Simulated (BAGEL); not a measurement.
# A workflow on AgH (SMILES [AgH])

Aim: a single-point energy (HF/ANO-RCC-VDZ), then a geometry optimisation (CASSCF(10,6)/ANO-RCC-VDZ) of AgH. 

The calculation is run with BAGEL 1.2.2.

2 further runs of the same task are left out: 1 that didn't finish, 1 set aside as unsound or not needed.

**Experimental background.**

Molecular spectroscopy gives the constants of the ¹Σ⁺ ground state. A compiled set has an equilibrium bond length rₑ of 1.618 Å, a rotational constant Bₑ of 6.449 cm⁻¹ and a harmonic frequency ωₑ of 1760 cm⁻¹ [3]. The bond length and the rotational constant agree with each other for the ordinary hydrogen isotope and amount to a single test of the geometry. The frequency is the harmonic one, to be set beside a calculated harmonic value and not beside an anharmonic fundamental.

Ultraviolet spectroscopy is the basis of another compiled equilibrium distance, 1.617 Å [4]. A third reference work gives the bond length as 1.61 Å [1].

Spectroscopy also characterises the excited A ¹Σ⁺ state, for which the compiled constants are rₑ = 1.64 Å and ωₑ = 1663 cm⁻¹ [3]. Excitation thus lengthens the bond by about 0.02 Å and lowers the harmonic frequency by 97 cm⁻¹.

For the energy of the bond, the compiled dissociation energies are 53 ± 2 kcal/mol [1] and, from the ground state, 53.2 ± 1.5 kcal/mol [2]. They probably refer to dissociation from the lowest vibrational level. In that case the calculated depth of the potential well must be reduced by the zero-point energy, about 2.5 kcal/mol, before it is compared with them; this correction is larger than either stated uncertainty.

Sources

[1] a printed reference work, on relativistic effects in heavy metal hydrides and dimers
[2] a printed reference work, on bonding in diatomic transition metal molecules
[3] a printed reference work, on spectroscopic constants of diatomic molecules
[4] a printed reference work, on gas-phase structures of small inorganic molecules

This is context; the session makes no direct comparison.

### Step 1. The system as given

AgH: 2 atoms, total charge 0, spin state singlet. SMILES: `[AgH]`. All atoms were displaced at random from a relaxed shape.

Bond lengths: Ag1–H2 1.686 Å.

### Step 2. A single-point energy at HF/ANO-RCC-VDZ (DKH2, density fitting with AutoAux) (run 1)

The input, input.json:

```json
{ "bagel": [

{
  "title": "molecule",
  "basis": "ano-rcc-vdz.json",
  "df_basis": "ano-rcc-vdz-autoaux.json",
  "angstrom": true,
  "dkh": true,
  "geometry": [
    { "atom": "Ag", "xyz": [       0.008121,       0.010910,      -0.065820 ] },
    { "atom": "H", "xyz": [      -0.015822,       0.032384,       1.620206 ] }
  ]
},

{ "title": "hf" },

{ "title": "print", "file": "orbitals.molden", "orbitals": true }

]}
```

The basis set ANO-RCC-VDZ is read from a file made from the Basis Set Exchange's data (not shown).

Run with:

```console
$ BAGEL_NUM_THREADS=1 BAGEL input.json > input.out
```

The log of the run:

```text
* using 1 threads per process

  ===============================================================
  ===============================================================

  *** Geometry ***

  { "atom" : "Ag", "xyz" : [      0.015346,      0.020617,     -0.124382 ] },
  { "atom" : "H", "xyz" : [     -0.029899,      0.061197,      3.061746 ] },

  Number of auxiliary basis functions:      436

  Since a DF basis is specified, we compute 2- and 3-index integrals:
    o Being stored without compression. Storage requirement is 0.005 GB

  Number of basis functions:       38
  Number of electrons      :       48

    * METHOD: MOLECULE                             0.17

  *** RHF ***

  === Nuclear Repulsion ===
    14.7487672362

      * DIIS with orbital gradients will be used.

  === RHF iteration (ano-rcc-vdz.json) ===
      0      -5312.12912836          0.05799474           0.02
      1      -5312.21283530          0.05381813           0.02
      2      -5312.42543052          0.00164500           0.03
      3      -5312.42658969          0.00048180           0.03
      4      -5312.42679857          0.00012583           0.03
      5      -5312.42681598          0.00004475           0.03
      6      -5312.42681825          0.00001204           0.03
      7      -5312.42681838          0.00000336           0.02
      8      -5312.42681839          0.00000076           0.02
      9      -5312.42681839          0.00000008           0.02
     10      -5312.42681839          0.00000002           0.02
     11      -5312.42681839          0.00000000           0.02
    * SCF iteration converged.

    * Permanent dipole moment:
           (   -0.025642,     0.022997,     1.805638) a.u.

    * METHOD: HF                                   0.62

    * METHOD: PRINT                                0.00

  ===============================================================
```

Wall time 1.9 s (1 thread of Intel Xeon Platinum 8488C (Sapphire Rapids), shared host); peak memory 0.14 GiB.

### Step 3. A geometry optimisation at CASSCF(10,6)/ANO-RCC-VDZ (DKH2, density fitting with AutoAux, 2 states averaged) (run 2)

The input, casscf.json:

```json
{ "bagel": [

{
  "title": "molecule",
  "basis": "ano-rcc-vdz.json",
  "df_basis": "ano-rcc-vdz-autoaux.json",
  "angstrom": true,
  "dkh": true,
  "geometry": [
    { "atom": "Ag", "xyz": [       0.008121,       0.010910,      -0.065820 ] },
    { "atom": "H", "xyz": [      -0.015822,       0.032384,       1.620206 ] }
  ]
},

{
  "title": "hf"
},

{
  "title": "optimize",
  "target": 0,
  "internal": false,
  "redundant": true,
  "maxiter": 40,
  "method": [
    {
      "title": "casscf",
      "nstate": 2,
      "nact": 6,
      "nclosed": 19,
      "active": [19, 20, 21, 22, 23, 25],
      "maxiter": 200,
      "natocc": true
    }
  ]
}

]}
```

The basis set ANO-RCC-VDZ is read from a file made from the Basis Set Exchange's data (not shown).

Run with:

```console
$ BAGEL_NUM_THREADS=1 BAGEL casscf.json > casscf.out
```

The log of the run:

```text
* using 1 threads per process

  ===============================================================
  ===============================================================

  *** Geometry ***

  { "atom" : "Ag", "xyz" : [      0.015346,      0.020617,     -0.124382 ] },
  { "atom" : "H", "xyz" : [     -0.029899,      0.061197,      3.061746 ] },

  Number of auxiliary basis functions:      436

  Since a DF basis is specified, we compute 2- and 3-index integrals:
    o Being stored without compression. Storage requirement is 0.005 GB

  Number of basis functions:       38
  Number of electrons      :       48

    * METHOD: MOLECULE                             0.17

  *** RHF ***

  === Nuclear Repulsion ===
    14.7487672362

      * DIIS with orbital gradients will be used.

  === RHF iteration (ano-rcc-vdz.json) ===
      0      -5312.12912836          0.05799474           0.02
      1      -5312.21283530          0.05381813           0.02
      2      -5312.42543052          0.00164500           0.03
[... 8 lines of this table left out ...]
     11      -5312.42681839          0.00000000           0.03
    * SCF iteration converged.

    * Permanent dipole moment:
           (   -0.025642,     0.022997,     1.805638) a.u.

    * METHOD: HF                                   0.64

    * Use approximate Hessian for optimization
  ---------------------------
      CASSCF calculation
  ---------------------------

    ==== Active orbitals : =====
         Orbital 19
         Orbital 20
         Orbital 21
         Orbital 22
         Orbital 23
         Orbital 25
    ============================

    * nstate   :      2
    * nclosed  :     19
    * nact     :      6
    * nvirt    :     13
  === CASSCF iteration (ano-rcc-vdz.json) ===

    * Using the second-order algorithm

      0  0     -5312.42719963     3.22e-02      0.02
      0  1     -5312.15202048     0.00e+00      0.02

[... 67 lines of this table left out ...]
     23  1     -5312.29282266     0.00e+00      0.08

    * Second-order optimization converged. *

     guess   0:   closed 11111.               open ......
     guess   1:   closed 1111..               open ....11

  === FCI iteration ===

      0  0     -5312.42433555     8.21e-03      0.00
      0  1     -5312.28486620     1.18e-02      0.00

[... 13 lines of this table left out ...]
      5  1 *   -5312.29282266     3.17e-13      0.00

     * ci vector, state   0, <S^2> = -0.0000
       22222.     0.9713213082
       2222ba     0.1564521044
       2222ab     0.1564521044

     * ci vector, state   1, <S^2> = -0.0000
       2222ab    -0.6840118509
       2222ba    -0.6840118509
       22222.     0.2237314370
       222.22     0.0765600102
       222ba2     0.0612018463
       222ab2     0.0612018463
    * Permanent dipole moment: Unrelaxed
           (   -0.022427,     0.020114,     1.579246) a.u.

  === CASSCF Z-vector iteration ===

         0      0.0011243835     0.0018711294      0.06
         1      0.0004898357     0.0024709183      0.06
         2      0.0002468595     0.0016379239      0.06
[... 23 lines of this table left out ...]
        26      0.0000000017     0.0000000075      0.06
    * Permanent dipole moment: Relaxed
           (   -0.022763,     0.020416,     1.602941) a.u.

  * Nuclear energy gradient

    o Atom   0
        x         -0.0000721904
        y          0.0000647463
        z          0.0050835344
    o Atom   1
        x          0.0000721905
        y         -0.0000647462
        z         -0.0050835344
  * Gradient computed with                              2.88

  === Convergence status ===

                         Maximum     Tolerance   Converged?
  * Gradient            0.005084      0.000010           No
  * Displacement        0.005083      0.000040           No
  * Energy change   -5312.427953      0.000001           No

  *** Geometry optimization started ***
     iter         energy               grad rms       time

      1      -5312.42795309          0.00293551        5.25
      2      -5312.42799954          0.00234038        3.86
      3      -5312.42808355          0.00011707        4.23
      4      -5312.42808377          0.00000487        3.90

  *** Geometry ***

  { "atom" : "Ag", "xyz" : [      0.015362,      0.020603,     -0.125470 ] },
  { "atom" : "H", "xyz" : [     -0.030625,      0.061848,      3.112876 ] },

    * METHOD: OPTIMIZE                            17.25

  ===============================================================
```

Wall time 19 s (1 thread of Intel Xeon Platinum 8488C (Sapphire Rapids), shared host); peak memory 0.14 GiB.

Step by step:

| step | energy from the first frame kept (eV) | largest force (eV/Å) |
| --- | --- | --- |
| 0 | 0.0000 | 0.2615 |
| 1 | -0.0013 | 0.2084 |
| 2 | -0.0036 | 0.0104 |
| 3 | -0.0036 | 0.0004 |

After the run. Bond lengths: Ag1–H2 1.714 Å.

### Step 4. What came out

```
                                         quantity           value
              run 1, HF/ANO-RCC-VDZ: total energy  -5312.42682 Eh
             run 1, HF/ANO-RCC-VDZ: dipole moment          4.59 D
               run 1, HF/ANO-RCC-VDZ: HOMO energy        -8.84 eV
               run 1, HF/ANO-RCC-VDZ: LUMO energy         0.46 eV
             run 1, HF/ANO-RCC-VDZ: HOMO–LUMO gap         9.30 eV
run 2, CASSCF(10,6)/ANO-RCC-VDZ: energy of root 0  -5312.42808 Eh
     run 2, CASSCF(10,6)/ANO-RCC-VDZ: bond length         1.714 Å
```

**Reading.** The orbitals (run 2, CASSCF(10,6)/ANO-RCC-VDZ) are averaged over several states, so each root lies above its own optimum (it can stand above Hartree-Fock), and forces and dipoles share that bias. The optimisation (run 2, CASSCF(10,6)/ANO-RCC-VDZ) took 4 steps and changed the energy by -0.004 eV.
